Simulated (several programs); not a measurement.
# What each method gives for GaP (zincblende)

Measured values to be reproduced:
- band gap: 2.26 eV (band gap; 300 K; indirect gap; a printed reference work on carrier diffusion and semiconductor material properties)
- volume: 20.24 Å³ an atom (from the lattice constants; cubic lattice constant; 300 K; a printed reference work on metal-insulator-semiconductor capacitance and semiconductor property table)

Zincblende GaP, relaxed with r2SCAN in the unnamed code, was computed with several methods. It is cubic, F-43m (No. 216); conventional cell a = 5.451 Å, 20.24 Å³ an atom. Ga is surrounded by 4 P at 2.36 Å; P is surrounded by 4 Ga at 2.36 Å. The values are computed, spin-unpolarised.

```cif
data_structure
_symmetry_space_group_name_H-M 'P 1'
_symmetry_Int_Tables_number 1
_cell_length_a 3.8543
_cell_length_b 3.8543
_cell_length_c 3.8543
_cell_angle_alpha 60.000
_cell_angle_beta 60.000
_cell_angle_gamma 60.000
_cell_volume 40.49
loop_
_atom_site_label
_atom_site_type_symbol
_atom_site_fract_x
_atom_site_fract_y
_atom_site_fract_z
_atom_site_occupancy
Ga1 Ga 0.00000 0.00000 0.00000 1
P1 P 0.25000 0.25000 0.25000 1
```

Gaps and times are for a single point on this cell; volume and bulk modulus come from each method's own relaxation or energy curve at fixed shape. Times are rough, from shared hosts (Arm Neoverse V1; Arm Neoverse V2; Intel Xeon Platinum 8488C), and each method has its own mesh and cell size. PM6 (MOPAC), PM7 (MOPAC), GFN1-xTB (tblite), GFN2-xTB (tblite) treat a cluster of cells at its zone centre, which samples few k points: where these miss a band edge, the gap comes out too large for that reason alone. Gaps from k meshes are read at a limited set of points (mesh, symmetry points, PBE's band edges), so each method's own least gap may be somewhat smaller. xTB and the PM methods were fitted mostly to molecules, and can miss a solid's gap by electronvolts. Minimal bases can be far off for gaps. Times of the plane-wave ladder aren't listed, since it ran on unlike processors and cards. GLLB-SC's gap includes the derivative discontinuity. G0W0 is at finite bands, cutoff and mesh. d marks a direct gap, i an indirect one (no mark: not told apart), a dash a value that wasn't computed or didn't pass its checks.

```tsv
method	kind	gap (eV)	own volume (Å³/atom)	bulk modulus (GPa)	atoms computed	processor time
PBEsol	semilocal	–	20.11	–	2	–
light PBE (260 eV and a coarse mesh)	light plane-wave	1.58 i	–	–	2	0.74 s
LDA	semilocal	1.44 i	19.59	–	2	–
PBE	semilocal	1.59 i	20.87	77	2	–
PBE/single zeta (GPAW)	small basis	1.83 d	–	–	2	–
r2SCAN	semilocal	1.84 i	20.24	88	2	–
GLLB-SC (GPAW)	model potential	2.53	–	–	2	–
PBE/SZV (CP2K)	small basis	2.16 d	21.84	78	2	–
GFN2-xTB (tblite)	tight binding	3.11	–	–	cluster	–
GFN1-xTB (tblite)	tight binding	0.87	–	–	cluster	–
PM7 (MOPAC)	semi-empirical	6.27	–	–	cluster	–
PM6 (MOPAC)	semi-empirical	6.30	–	–	cluster	–
PBE+SOC	semilocal	1.58 i	–	–	2	–
PBE/DZVP (CP2K)	small basis	1.61 i	21.00	77	2	–
G0W0@LDA (140 eV screening cutoff)	many-body	2.02	–	–	2	–
G0W0@r2SCAN (180 eV screening cutoff)	many-body	2.28	–	–	2	–
G0W0@PBE (260 eV screening cutoff)	many-body	2.15	–	–	2	–
LC-ωPBE	hybrid	6.60 i	–	–	2	–
G0W0@HSE06 (180 eV screening cutoff)	many-body	2.45	–	–	2	–
HSE06	hybrid	2.26 i	20.41	–	2	–
PBE0	hybrid	2.93 i	–	–	2	–
DDH-PBE0	hybrid	2.09 i	–	–	2	–
G0W0@PBE0 (180 eV screening cutoff)	many-body	2.61	–	–	2	–
Hartree-Fock	exact exchange	7.60 i	–	–	2	–
HSE06+SOC	hybrid	2.25 i	–	–	2	–
```

Against HSE06 (2.26 eV) and with closed or daggered gaps left aside, the nearest gap at the points sampled is that of HSE06+SOC (-0.01 eV) and the farthest that of Hartree-Fock (+5.34 eV). HSE06 is only a yardstick of convenience, and nearness to it can be luck.

Volumes against r2SCAN's: PBEsol -0.7 %, LDA -3.2 %, PBE +3.1 %, PBE/SZV (CP2K) +7.9 %, PBE/DZVP (CP2K) +3.7 %, HSE06 +0.8 %.

Comparison with experiment:
- Band gap, measured 2.26 eV: light PBE (260 eV and a coarse mesh) -0.68 eV, LDA -0.82 eV, PBE -0.67 eV, PBE/single zeta (GPAW) -0.43 eV, r2SCAN -0.42 eV, GLLB-SC (GPAW) +0.27 eV, PBE/SZV (CP2K) -0.10 eV, GFN2-xTB (tblite) +0.85 eV, GFN1-xTB (tblite) -1.39 eV, PM7 (MOPAC) +4.01 eV, PM6 (MOPAC) +4.04 eV, PBE+SOC -0.68 eV, PBE/DZVP (CP2K) -0.65 eV, G0W0@LDA (140 eV screening cutoff) -0.24 eV, G0W0@r2SCAN (180 eV screening cutoff) +0.02 eV, G0W0@PBE (260 eV screening cutoff) -0.11 eV, LC-ωPBE +4.34 eV, G0W0@HSE06 (180 eV screening cutoff) +0.19 eV, HSE06 0.00 eV, PBE0 +0.67 eV, DDH-PBE0 -0.17 eV, G0W0@PBE0 (180 eV screening cutoff) +0.35 eV, Hartree-Fock +5.34 eV, HSE06+SOC -0.01 eV.
- Volume, measured 20.24 Å³ an atom: PBEsol -0.7 %, LDA -3.2 %, PBE +3.1 %, r2SCAN 0.0 %, PBE/SZV (CP2K) +7.9 %, PBE/DZVP (CP2K) +3.7 %, HSE06 +0.8 %.
The calculations are for a static lattice; samples hold vibrations, temperature and, in optical gaps, excitons. A measured value is shown where most reports agree with it, and only for the quantities listed.

Only the rows marked +SOC include spin-orbit coupling.
